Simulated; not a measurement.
# K (bcc): from the first guess to the electronic structure, part 2 of 2

Task: find the zero-pressure cell of K (bcc) and describe its electrons.

unnamed code; DFT HSE06, scalar-relativistic, plane waves, PAW (the target; the first runs use scalar-relativistic PBE).

## Step 9: The electronic structure

input.yaml

```yaml
crystal:
  lattice:
    - [-2.6719514999, 2.6719514999, 2.6719514999]
    - [2.6719514999, -2.6719514999, 2.6719514999]
    - [2.6719514999, 2.6719514999, -2.6719514999]
  atoms:
    - { symbol: K, position: [0.0, 0.0, 0.0] }
basis:
  ecutwfc: 420
  ecutrho_ratio: 4
kpoints:
  mp_grid: { grid: [6, 6, 6] }
  band_path:
    path:
      - [[0.0, 0.0, 0.0], [0.5, -0.5, 0.5], [0.0, 0.0, 0.5], [0.0, 0.0, 0.0], [0.25, 0.25, 0.25], [0.5, -0.5, 0.5]]
      - [[0.25, 0.25, 0.25], [0.0, 0.0, 0.5]]
    npoints: 4
hamiltonian:
  xc: hse06
scf:
  occupations: { method: gaussian, width: 0.05 }
  n_extra_bands: 7
output:
  forces: true
  stress: true
  eigenvalues: true
  populations: true
  dos: { projected: true, de: 0.02 }
  bader: false
```

Log:

```text
Warning: output.stress: scf.convergence.dr2_threshold = 1e-7 eV (the SCF's general default) is looser than the 1e-10 eV advised for a printed stress (1e-10 eV for each atom of the cell: 1). What an SCF threshold leaves in a stress goes as its square root, and in the free energy as the threshold itself, and one threshold admits the most on a small cell: of the crystals measured, under no hybrid functional and no lock of the moments, on runs that ended without the residual-converged pass, on stresses that held no estimate of that error, the worst erred by over 100 MPa in a component at 1e-7 eV an atom and by under 5 at 1e-10. Set scf.convergence.dr2_threshold to 1e-10 eV or tighter. The threshold is an SCF's pass mark: one that does not reach it within its budget of iterations ends unconverged, or closes short of it on a stop that the run arms, and scf.convergence.dr2_threshold's page says what that costs each kind of run
Warning: output.stress: scf.exx.energy_threshold = 1e-6 eV is looser than the 1e-8 eV advised for a stress under a hybrid functional (1e-8 eV for each atom of the cell: 1). Every SCF of the exchange loop can meet its threshold on dr2 while the loop round them stops early: no threshold on dr2 bounds what that leaves in the stress. Set scf.exx.energy_threshold to 1e-8 eV or tighter. The threshold is the loop's pass mark: a loop that does not reach it within its budget of cycles ends unconverged, and scf.exx.energy_threshold's page has the law
Warning: RAYON_NUM_THREADS=4 ignored (pool sized by the plan → 4); use --threads N
scf.n_extra_bands = 7 over 5 filled bands (N_el = 9.0): the run solves 12 bands
Engine: dft, aarch64-unknown-linux-gnu
Pseudopotentials: kind: paw
Pseudopotential: K, paw, valence charge 9, recommended cutoff 420 eV (normal), K.paw
Functional definition: HSE06
  parameter a = 0.25
  parameter omega = 0.11/bohr
  exchange = pbe_x - a*pbe_x_sr(omega) + a*exact_x_sr(omega)
  correlation = pbe_c
Crystal: 1 atoms, lattice volume = 76.304 Å³
Basis set: ecut = 420 eV, 1481 PW (Γ), exchange–correlation on 64×64×64 points (8 copies of the dense FFT grid, shifted against one another)
Bands: 12, of which v1, the nominal top of the filled ones, is band 5 counted from 1 (4 counted from 0)
Symmetry: 48 space group operations
Space group: Im-3m (ITA 229), of the structure as read, at distance tolerance 4.2e-5 Å
k-points: 16 of 216
Non-local potential: K, projectors of the file, l = 0: 3, l = 1: 2, l = 2: 2
PAW form: soft (Blöchl's): semilocal exchange-correlation on the pseudo side does not see the compensation charge
PAW frozen core: K, regenerated for the run's functional, and the local potential with it (the file was generated under x = pbe(κ = 0.804, μ = 0.2195149727645171), c = pbe(β = 0.06672455060314922))
PAW one-centre angular grid: K, 110 points (default); XC on 64 Gauss nodes
Initial density: superposition of atomic densities (neutral atoms: chi_scale 0, normalization atom), corrected by the library's trained network
Initial wavefunctions: pseudopotential atomic-orbital guess
Functional: x = pbe(κ = 0.804, μ = 0.2195149727645171), c = pbe(β = 0.06672455060314922), warm-up for x = pbe(κ = 0.804, μ = 0.2195149727645171) + 0.25 (exact − pbe) at short range (hse, ω = 0.20786987370883472 Å⁻¹), c = pbe(β = 0.06672455060314922); HSE06 as pw.x's `hse` composes it (authors' and Libxc's form: `xc: wpbeh`)
SCF iter   1: F=—  HF=-1537.762492 eV  |F-HF|=—  |Δ(HF+E_count)|=         —  Δρ=3.79e-4  dr2=5.15e-5  ethr=1.77e-3  ⟨swp⟩=10.3  Hψ=1173  notcnv=0
preconditioner: auto → none  [insulator: Δε(μ)=0.273 eV  Ē_g=5.370 eV  σ=0.050 eV  W_gap=0.56  n_scr=12 (ndim 8)  ℏωp=4.3 eV  f_vac=0.000  D(μ)=4.95/eV (n_scr^D=54)]
SCF iter   2: F=—  HF=-1537.762789 eV  |F-HF|=—  |Δ(HF+E_count)|=   2.97e-4  Δρ=1.91e-4  dr2=1.31e-5  ethr=5.72e-7  ⟨swp⟩=3.4  Hψ=403  notcnv=0  defer=3
iter 3 solved again at ethr=8.31e-10 eV; its pass at ethr=1.46e-7 eV (dr2=7.48e-8 eV) is discarded
SCF iter   3: F=—  HF=-1537.762884 eV  |F-HF|=—  |Δ(HF+E_count)|=   9.51e-5  Δρ=1.31e-5  dr2=7.76e-8  ethr=8.31e-10  ⟨swp⟩=3.1  Hψ=643  notcnv=0  defer=2
SCF iter   4: F=—  HF=-1537.762884 eV  |F-HF|=—  |Δ(HF+E_count)|=   9.16e-8  Δρ=2.73e-6  dr2=5.71e-9  ethr=8.31e-10  ⟨swp⟩=3.1  Hψ=342  notcnv=0  defer=2
SCF iter   5: F=-1537.762884 eV  HF=-1537.762884 eV  |F-HF|=1.00e-11  |Δ(HF+E_count)|=   5.81e-9  Δρ=1.03e-6  dr2=6.75e-10  ethr=6.34e-11  ⟨swp⟩=2.6  Hψ=276  notcnv=0  defer=2
SCF 1 converged in 5 iterations: F = -1537.762884 eV  dr2 = 6.75e-10
Initial density: handed on by an earlier stage of this run
Initial wavefunctions: those handed on with the density
Functional: x = pbe(κ = 0.804, μ = 0.2195149727645171) + 0.25 (exact − pbe) at short range (hse, ω = 0.20786987370883472 Å⁻¹), c = pbe(β = 0.06672455060314922); HSE06 as pw.x's `hse` composes it (authors' and Libxc's form: `xc: wpbeh`)
Exchange kernel: α = 0.2500, screened, ω = 0.2079 Å⁻¹, Wigner–Seitz truncation, v(0) = 1046.9141 eV·Å³, q-mesh 6×6×6, nearest image of the exchange supercell L = 27.77 Å, pair-density grid 18×18×18, without the augmentation charges, whose exchange is taken in its separable form by FFT convolution over the k-point mesh (sized by the pseudopotential files, 27×27×27 at the most), smooth part of the exact exchange by density-matrix convolution
Frozen-core exchange: fock
iter 1 solved again at ethr=3.30e-6 eV; its pass at ethr=1.00e-1 eV (dr2=2.97e-4 eV) is discarded
SCF iter   1: F=—  HF=-1538.634426 eV  |F-HF|=—  |Δ(HF+E_count)|=         —  Δρ=1.20e-3  dr2=3.49e-4  ethr=3.30e-6  ⟨swp⟩=7.4  Hψ=1249  notcnv=0
preconditioner: auto → none  [insulator: Δε(μ)=0.317 eV  Ē_g=6.047 eV  σ=0.050 eV  W_gap=0.56  n_scr=12 (ndim 8)  ℏωp=4.3 eV  f_vac=0.000  D(μ)=4.95/eV (n_scr^D=54)]
SCF iter   2: F=—  HF=-1538.634372 eV  |F-HF|=—  |Δ(HF+E_count)|=   5.40e-5  Δρ=5.63e-4  dr2=1.03e-4  ethr=3.30e-6  ⟨swp⟩=2.0  Hψ=264  notcnv=0
SCF iter   3: F=—  HF=-1538.634362 eV  |F-HF|=—  |Δ(HF+E_count)|=   1.01e-5  Δρ=1.09e-5  dr2=2.07e-5  ethr=7.89e-7  ⟨swp⟩=2.0  Hψ=264  notcnv=0
SCF iter   4: F=—  HF=-1538.634657 eV  |F-HF|=—  |Δ(HF+E_count)|=   2.94e-4  Δρ=4.98e-5  dr2=1.42e-6  ethr=6.58e-10  ⟨swp⟩=5.7  Hψ=821  notcnv=0  defer=4
SCF iter   5: F=-1538.634657 eV  HF=-1538.634657 eV  |F-HF|=5.40e-8  |Δ(HF+E_count)|=   1.74e-8  Δρ=1.37e-5  dr2=2.22e-7  ethr=6.58e-10  ⟨swp⟩=3.6  Hψ=369  notcnv=0
SCF 2 stopped early in 5 iterations: F = -1538.634657 eV  dr2 = 2.22e-7
hybrid outer 1: dexx = +3.628e-4 eV, tail = 2.50e-6 eV
Exchange kernel: α = 0.2500, screened, ω = 0.2079 Å⁻¹, Wigner–Seitz truncation, v(0) = 1046.9141 eV·Å³, q-mesh 6×6×6, nearest image of the exchange supercell L = 27.77 Å, pair-density grid 18×18×18, without the augmentation charges, whose exchange is taken in its separable form by FFT convolution over the k-point mesh (sized by the pseudopotential files, 27×27×27 at the most), smooth part of the exact exchange by density-matrix convolution
Frozen-core exchange: fock
SCF iter   1: F=—  HF=-1538.634688 eV  |F-HF|=—  |Δ(HF+E_count)|=         —  Δρ=2.90e-5  dr2=1.48e-7  ethr=1.39e-7  ⟨swp⟩=5.6  Hψ=631  notcnv=0
preconditioner: auto → none  [insulator: Δε(μ)=0.317 eV  Ē_g=6.052 eV  σ=0.050 eV  W_gap=0.56  n_scr=12 (ndim 8)  ℏωp=4.3 eV  f_vac=0.000  D(μ)=4.95/eV (n_scr^D=54)]
SCF iter   2: F=-1538.634688 eV  HF=-1538.634688 eV  |F-HF|=4.27e-9  |Δ(HF+E_count)|=   6.35e-8  Δρ=3.17e-6  dr2=4.33e-9  ethr=1.56e-9  ⟨swp⟩=2.2  Hψ=267  notcnv=0
SCF 3 converged in 2 iterations: F = -1538.634688 eV  dr2 = 4.33e-9
  Residual-converged pass: ⟨swp⟩=3.0  Hψ=324  notcnv=0  max |occ|·‖R‖ = 2.4e-6 eV (tolerance 2.4e-6 eV)  dr2=4.31e-9  dr2_onsite=4.46e-10  max |Δocc| = 3.6e-25
hybrid outer 2: dexx = +5.481e-8 eV, tail = 1.15e-8 eV, Δε = 1.02e-3 eV (about 7.12e-5 eV left of the loop's levels)
NSCF: frozen V_eff on 26 k-points
hybrid SCF converged: 2 outer / 7 inner (+5 warm-up), last move |dexx| = 5.48e-8 eV, tail = 1.15e-8 eV
Stability not checked: this state was not tested for a lower state beside it, because the functional holds exact exchange (a hybrid, or Hartree-Fock), whose exchange loop this test does not read (fock_operator; see scf.lower_state_search)
Free energy (F): -1538.634688 eV
Frozen-core exchange: fock
Harris-Foulkes:  -1538.634688 eV  (|F-HF|=4.27e-9)
Internal energy: -1538.628496 eV  (E = F + TS)
E sigma→0 (E₀):  -1538.631592 eV
Entropy (-TS):   -0.006192 eV (-6.192 meV/atom)
Fermi energy:    1.680897 eV
--- Per-component energies (eV) ---
  E_band       = -160.080436
  E_kinetic    = 252.282459
  E_local      = -762.724809  (includes V_loc(G=0)·N_el)
  E_nonlocal   = 12.918055
  E_hartree    = 272.593605
  E_xc         = -106.859676
  E_vxc        = -129.237342  (∫ρ·V_xc dr)
  E_exx        = -23.444035  (= α·E_x^exact, valence–valence)
  E_paw        = -786.099665  (= ΣΔE_a)
  E_vpaw       = -31.618763  (= ΣTr[D̂ρ^β])
  E_aug_tail   = -0.000003  (compensation charges beyond the density's cutoff)
  E_ewald      = -397.153297
  E_core_change = -0.141127  (= ΣΔE_core)
  E_smearing   = -0.006192  (= −TS)
  E_closure    = -0.000002  (closes the sum)
  Σ components = -1538.634688   (vs F -1538.634688, Δ=-2.27e-13)
--- Forces (eV/Å), atoms counted from 1 ---
  atom   1  K     -0.00000000    -0.00000000     0.00000000
  max |Σ_I F_I| component: 4.60e-31 eV/Å
--- Stress (GPa, compression-positive) ---
        0.001443       0.000000      -0.000000
       -0.000000       0.001443       0.000000
        0.000000      -0.000000       0.001443
  P = ⅓ Tr σ = 0.0014 GPa (0.014 kbar)
--- Band table (eV; the first three rows and the last of 16) ---
  k-point 0: bands = ["-33.5189", "-15.6084", "-15.6084", "-15.6084", "-0.8181", "6.5213", "6.5213", "6.5213", "7.4578", "7.4578", "9.7781", "9.7781"]
  k-point 1: bands = ["-33.5181", "-15.6238", "-15.6134", "-15.6083", "-0.4217", "5.7458", "6.0848", "6.7792", "7.1898", "7.3453", "10.0701", "10.2035"]
  k-point 2: bands = ["-33.5163", "-15.6540", "-15.6234", "-15.6081", "0.6880", "4.0534", "5.4955", "7.2515", "7.3951", "7.5087", "8.9129", "8.9634"]
  k-point 15: bands = ["-33.5128", "-15.6513", "-15.6513", "-15.6513", "3.6297", "3.6297", "5.2865", "5.2865", "5.2865", "7.3829", "8.7907", "8.7907"]
--- Löwdin populations: 1 site ---
  site symbol       q [e]
     0      K      8.9608
  spilling = 0.004355 (of n_electrons = 9.000000)
```

Wall time 43 s (4 threads of an Arm CPU, shared host); peak memory 1.1 GiB.

Result: volume 76.304 Å³/atom, pressure 0.00 GPa, a metal on this mesh.

Levels next to the Fermi level at the named points, in eV from the Fermi level:

```csv
point,filled,empty
Γ,-2.50,4.84 4.84 4.84
H,,1.95 1.95 3.61
N,,0.53 0.68 3.59
P,,1.61 1.61 1.61
```

Where fewer filled levels are listed, no further ones lie within 9 eV under the Fermi level in the band file.

Bands that cross the Fermi level on the path (counted from 0), with the number of crossings: 4: 3.

Counts of states by energy window, in eV from the Fermi level:

```csv
from,to,total,K 4s
-7,-6,0.00,0.00
-6,-5,0.00,0.00
-5,-4,0.00,0.00
-4,-3,0.00,0.00
-3,-2,0.04,0.04
-2,-1,0.32,0.32
-1,0,0.56,0.51
0,1,0.90,0.58
1,2,1.21,0.21
2,3,1.18,0.11
3,4,1.70,0.07
4,5,1.63,0.05
5,6,2.37,0.02
```

The projection uses the shells of the potentials' files: it has no valence p orbitals on K, nor d on K, so such weight is missing from the shares.

## Step 10: What came out

This closing draws on all 2 parts. Changes of volume or cell count from the first structure of part 1.

```
                 quantity                                                                      value
              space group                                                            Im-3m (No. 229)
        conventional cell  a = 5.344 Å, b = 5.344 Å, c = 5.344 Å, α = 90.00°, β = 90.00°, γ = 90.00°
                   volume                                                             76.304 Å³/atom
                 pressure                                                                   0.00 GPa
                      gap                                                               none (metal)
states at the Fermi level                                                  about 0.8 per eV per cell
```

From the first run shown, the volume went from 71.53 to 76.30 Å³/atom (+6.7 %) in 6 runs, where the pressure is zero within 0.01 GPa. HSE06 puts the volume about 3 % above the PBE estimate. Bands cross the Fermi level, so it is a metal at this level. Against the measured lattice constant a of K, 5.334 Å (293.15 K; a printed reference work, data compilation), the calculated 5.344 Å is off by +0.2 %. The calculation is for 0 K without zero-point motion. The program warned that the SCF threshold is loose for the stress of this hybrid run. For a metal under a hybrid functional this mesh is coarse.
